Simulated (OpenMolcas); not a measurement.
# LiF (SMILES [Li][F]) at 6 levels

Aim: a comparison of 6 runs (HF/ANO-RCC-MB, CASSCF(10,9)/ANO-RCC-VTZP, CASSCF(2,2)/ANO-RCC-VTZP, CASSCF(4,4)/ANO-RCC-VTZP, CASSCF(6,6)/ANO-RCC-VTZP, CASSCF(8,8)/ANO-RCC-VTZP) of LiF. 

The calculation is run with OpenMolcas 26.06.

**What is known from experiment.**

These values describe the gas-phase molecule, not the rock-salt crystal, and are taken from reference works.

Molecular spectroscopy gives a harmonic wavenumber ωe of 910.3 cm⁻¹ and a rotational constant Be of 1.345 cm⁻¹ for the X ¹Σ⁺ ground state [9]. Both fit the common isotopologue ⁷Li¹⁹F; with ⁶Li the first would be about 6% higher and the second about 12% higher. The counterpart of ωe is a computed harmonic wavenumber, not an anharmonic fundamental.

For the structure, one compilation gives an equilibrium distance of 1.56 Å [7] and another a bond length of 1.564 Å [8]. The second figure also follows from Be with the masses of ⁷Li and ¹⁹F.

The electric dipole moment is given as 6.3 D [2], 6.33 D [3] and 21.11 × 10⁻³⁰ C m [1]. The last two are the same value in different units, to within rounding.

In thermochemistry, the bond energy is put at 135.8 kcal/mol [4], 138 kcal/mol [6] and 573 kJ/mol [5], the last falling between the other two. These energies refer to separation into neutral atoms, although the molecule is strongly ionic near its equilibrium distance. Their spread of about 2 kcal/mol makes them a coarse test of a calculation.

For the gas-phase reaction Li + HF → LiF + H, the energy change is −0.95 kcal/mol with zero-point energy included and +3.50 kcal/mol without it [10]. The sign changes because the stiff vibration of HF holds much more zero-point energy than that of LiF. A difference of bare electronic energies therefore belongs beside the positive value.

Sources

[1] a printed reference work, on ionic bonding in gas-phase alkali halide molecules
[2] a printed reference work, on supercell quantum mechanical methods for crystal defects
[3] a printed reference work, on bond lengths and dipole moments of small molecules
[4] a printed reference work, on bonding in heteronuclear diatomic molecules
[5] a printed reference work, on melting points, boiling points and bond dissociation energies
[6] a printed reference work, on polar covalence and bond energies of gaseous halides
[7] a printed reference work, on thermodynamic properties and molecular dipole moments tables
[8] a printed reference work, on calculated and experimental geometries of small molecules
[9] a printed reference work, on spectroscopic constants of diatomic molecules
[10] a printed reference work, on ab initio potential surface of lithium-hydrogen fluoride reaction

This is context; the session makes no direct comparison.

### Step 1. The structure to begin with

The species is LiF (2 atoms), meant as a singlet with charge 0. As SMILES, `[Li][F]`. Geometry: relaxed at PBE0-D4/def2-TZVP.

Bond lengths: Li1–F2 1.560 Å.

### Step 2. The energy at HF/ANO-RCC-MB (DKH2) (run 1)

Contents of step1.input:

```
&GATEWAY
COORD
2
angstrom
Li      -0.664430       0.218370      -0.344950
F        0.664430      -0.218370       0.344950
BASIS
ANO-RCC-MB
GROUP
NoSym
&SEWARD
&SCF
PRORBITALS
0
```

The run is started by

```bash
export MOLCAS_MEM=1860
pymolcas step1.input > step1.log
```

Standard output:

```text
--- Start Module: gateway ---
[...]
--- Stop Module: gateway /rc=_RC_ALL_IS_WELL_ ---
--- Start Module: seward ---
[...]
      Basis functions           10
--- Stop Module: seward /rc=_RC_ALL_IS_WELL_ ---
--- Start Module: scf ---
[...]
       Convergence after   9 Iterations
[...]
::    Total SCF energy                               -107.0002401424
[...]
      Total spin, S                                     0.0000000000
[...]
      Total electronic charge=   12.000000
      Total            charge=   -0.000000
[...]
      Dipole Moment (debye):
      Origin of the operator (angstrom)=    0.3060   -0.1006    0.1589
                   X= -5.3017E+00               Y=  1.7424E+00               Z= -2.7525E+00           Total=  6.2226E+00
      Quadrupole Moment (debye*angstrom):
[...]
--- Stop Module: scf /rc=_RC_ALL_IS_WELL_ ---
[...]
```

Run time: 1.5 s. Hardware: 1 thread of Arm Neoverse V2, shared host; peak memory 0.37 GiB.

### Step 3. A single-point energy at CASSCF(10,9)/ANO-RCC-VTZP (DKH2, RICD fitting) (run 2)

Contents of step2.inp:

```
&GATEWAY
Coord
2
angstrom
Li      -0.664430       0.218370      -0.344950
F        0.664430      -0.218370       0.344950
Basis = ANO-RCC-MB
Group = NoSym
&SEWARD
&RASSCF
FileOrb = $CurrDir/step1.ScfOrb
Spin = 1
Nactel = 10 0 0
Inactive = 1
Ras2 = 9
OrbListing = Nothing
>>> COPY $Project.RunFile RUNFIL1
>>> COPY $Project.RasOrb INPORB
&GATEWAY
Coord
2
angstrom
Li      -0.664430       0.218370      -0.344950
F        0.664430      -0.218370       0.344950
Basis = ANO-RCC-VTZP
Group = NoSym
RICD
&SEWARD
>>> COPY $Project.RunFile RUNFIL2
&EXPBAS
&RASSCF
FileOrb = $Project.ExpOrb
Spin = 1
Nactel = 10 0 0
Inactive = 1
Ras2 = 9
OrbListing = Nothing
OrbAppear = Compact
```

The run is started by

```bash
export MOLCAS_MEM=1860
pymolcas step2.inp > step2.log
```

Standard output:

```text
--- Start Module: gateway ---
[...]
--- Stop Module: gateway /rc=_RC_ALL_IS_WELL_ ---
[...]
      Basis functions           10
[...]
      Number of active orbitals                  9
[...]
      Spin quantum number                      0.0
[...]
      Active orbitals                            9
[...]
      Number of CSFs                          5292
[...]
      Number of root(s) required                 1
[...]
      Convergence after  6 iterations
[...]
      printout of CI-coefficients larger than  0.05 for root  1
      energy=    -107.024650
      conf/sym  111111111     Coeff  Weight
             1  222220000   0.98486 0.96995
            10  222200020  -0.06126 0.00375
            28  222ud0ud0   0.05947 0.00354
            30  222uu0dd0  -0.08993 0.00809
           179  222020200  -0.06126 0.00375
      Natural orbitals and occupation numbers for root  1
      sym 1:   1.999987   1.999184   1.992035   1.972585   1.972585   0.000837   0.027082   0.027082   0.008624
      ************************************************************************************************************************
      *                                                    Final results                                                     *
[...]
::    RASSCF root number  1 Total energy:   -107.02465014
[...]
      Basis functions           60
[...]
--- Start Module: expbas ---
[...]
--- Stop Module: expbas /rc=_RC_ALL_IS_WELL_ ---
--- Start Module: rasscf ---
[...]
 ###    WARNING: Large orbital rotation.                                     ###
 ###############################################################################
      Molecular orbital   7 of symmetry 1 MO space 2  weight is    0.211579
[...]
      Convergence after 14 iterations
[...]
      Natural orbitals and occupation numbers for root  1
      sym 1:   1.999954   1.989922   1.981313   1.979216   1.979216   0.010777   0.020578   0.020578   0.018445
      ************************************************************************************************************************
      *                                                    Final results                                                     *
[...]
::    RASSCF root number  1 Total energy:   -107.22302234
[...]
      Total electronic charge=   12.000000
      Total            charge=   -0.000000
[...]
      Dipole Moment (debye):
      Origin of the operator (angstrom)=    0.3060   -0.1006    0.1589
                   X= -5.4799E+00               Y=  1.8010E+00               Z= -2.8450E+00           Total=  6.4317E+00
      Quadrupole Moment (debye*angstrom):
[...]
--- Stop Module: rasscf /rc=_RC_ALL_IS_WELL_ ---
[...]
```

Wall time 6.6 s (1 thread of Arm Neoverse V2, shared host); peak memory 0.37 GiB.

Runs 3 to 5 aren't shown in full; the table further down has their settings and results.

### Step 4. A single-point energy at CASSCF(8,8)/ANO-RCC-VTZP (DKH2, RICD fitting) (run 6)

Contents of step2.inp:

```
>>> EXPORT MOLCAS_PRINT=2
&gateway
coord
2
angstrom
Li      -0.664430       0.218370      -0.344950
F        0.664430      -0.218370       0.344950
basis
ANO-RCC-MB
group
NoSym
&seward
&rasscf
fileorb
$CurrDir/step1.ScfOrb
spin
1
nactel
8 0 0
inactive
2
ras2
8
orblisting
Nothing
>>> COPY $Project.RunFile RUNFIL1
>>> COPY $Project.RasOrb INPORB
&gateway
coord
2
angstrom
Li      -0.664430       0.218370      -0.344950
F        0.664430      -0.218370       0.344950
basis
ANO-RCC-VTZP
group
NoSym
ricd
&seward
>>> COPY $Project.RunFile RUNFIL2
&expbas
&rasscf
fileorb
$Project.ExpOrb
spin
1
nactel
8 0 0
inactive
2
ras2
8
orblisting
Nothing
orbappear
Compact
```

The run is started by

```bash
export MOLCAS_MEM=1860
pymolcas step2.inp > step2.log
```

Standard output:

```text
--- Start Module: gateway ---
[...]
--- Stop Module: gateway /rc=_RC_ALL_IS_WELL_ ---
[...]
      Basis functions           10
[...]
      Number of active orbitals                  8
[...]
      Spin quantum number                      0.0
[...]
      Active orbitals                            8
[...]
      Number of CSFs                          1764
[...]
      Number of root(s) required                 1
[...]
      Convergence after  5 iterations
[...]
      printout of CI-coefficients larger than  0.05 for root  1
      energy=    -107.024614
      conf/sym  11111111     Coeff  Weight
             1  22220000   0.98487 0.96996
            23  22200020  -0.06126 0.00375
            32  22ud0ud0   0.05947 0.00354
            60  22020200  -0.06126 0.00375
           120  22uu0dd0  -0.08992 0.00809
      Natural orbitals and occupation numbers for root  1
      sym 1:   1.999182   1.992032   1.972593   1.972593   0.000836   0.027073   0.027073   0.008618
      ************************************************************************************************************************
      *                                                    Final results                                                     *
[...]
::    RASSCF root number  1 Total energy:   -107.02461374
[...]
      Basis functions           60
[...]
--- Start Module: expbas ---
[...]
--- Stop Module: expbas /rc=_RC_ALL_IS_WELL_ ---
--- Start Module: rasscf ---
[...]
 ###    WARNING: Large orbital rotation.                                     ###
 ###############################################################################
      Molecular orbital   7 of symmetry 1 MO space 2  weight is    0.225181
[...]
      Convergence after 12 iterations
[...]
      Natural orbitals and occupation numbers for root  1
      sym 1:   1.989775   1.981088   1.978945   1.978945   0.010967   0.020819   0.020819   0.018642
      ************************************************************************************************************************
      *                                                    Final results                                                     *
[...]
::    RASSCF root number  1 Total energy:   -107.22173861
[...]
      Total electronic charge=   12.000000
      Total            charge=   -0.000000
[...]
      Dipole Moment (debye):
      Origin of the operator (angstrom)=    0.3060   -0.1006    0.1589
                   X= -5.4790E+00               Y=  1.8007E+00               Z= -2.8445E+00           Total=  6.4306E+00
      Quadrupole Moment (debye*angstrom):
[...]
--- Stop Module: rasscf /rc=_RC_ALL_IS_WELL_ ---
[...]
```

Run time: 5.7 s. Hardware: 1 thread of Arm Neoverse V2, shared host; peak memory 0.37 GiB.

### Step 5. The series

```tsv
run	level	integral approximation	active rule	inactive	energy (Eh)	dipole moment (D) of the reference	wall time
1	HF/ANO-RCC-MB (DKH2)	none	–	–	-107.000240	6.22	1.5 s
2	CASSCF(10,9)/ANO-RCC-VTZP (DKH2, RICD fitting)	RICD	frontier window	1	-107.223022	6.43	6.6 s
3	CASSCF(2,2)/ANO-RCC-VTZP (DKH2, RICD fitting)	RICD	frontier window	5	-107.090937	6.48	6 s
4	CASSCF(4,4)/ANO-RCC-VTZP (DKH2, RICD fitting)	RICD	frontier window	4	-107.128927	6.40	5.7 s
5	CASSCF(6,6)/ANO-RCC-VTZP (DKH2, RICD fitting)	RICD	frontier window	3	-107.178422	6.32	5.7 s
6	CASSCF(8,8)/ANO-RCC-VTZP (DKH2, RICD fitting)	RICD	frontier window	2	-107.221739	6.43	5.7 s
```

### Step 6. What came out

| quantity | value |
| --- | --- |
| run 6, CASSCF(8,8)/ANO-RCC-VTZP: total energy | -107.22174 Eh |
| run 6, CASSCF(8,8)/ANO-RCC-VTZP: dipole moment (CASSCF density) | 6.43 D |

What this shows: The dipole moment runs from 6.22 D (HF/ANO-RCC-MB) to 6.48 D (CASSCF(2,2)/ANO-RCC-VTZP). The two ends differ in method and basis. In run 1 the basis is minimal, so dipoles, gaps and forces are rough. All runs together took 31 s, the longest 6.6 s.
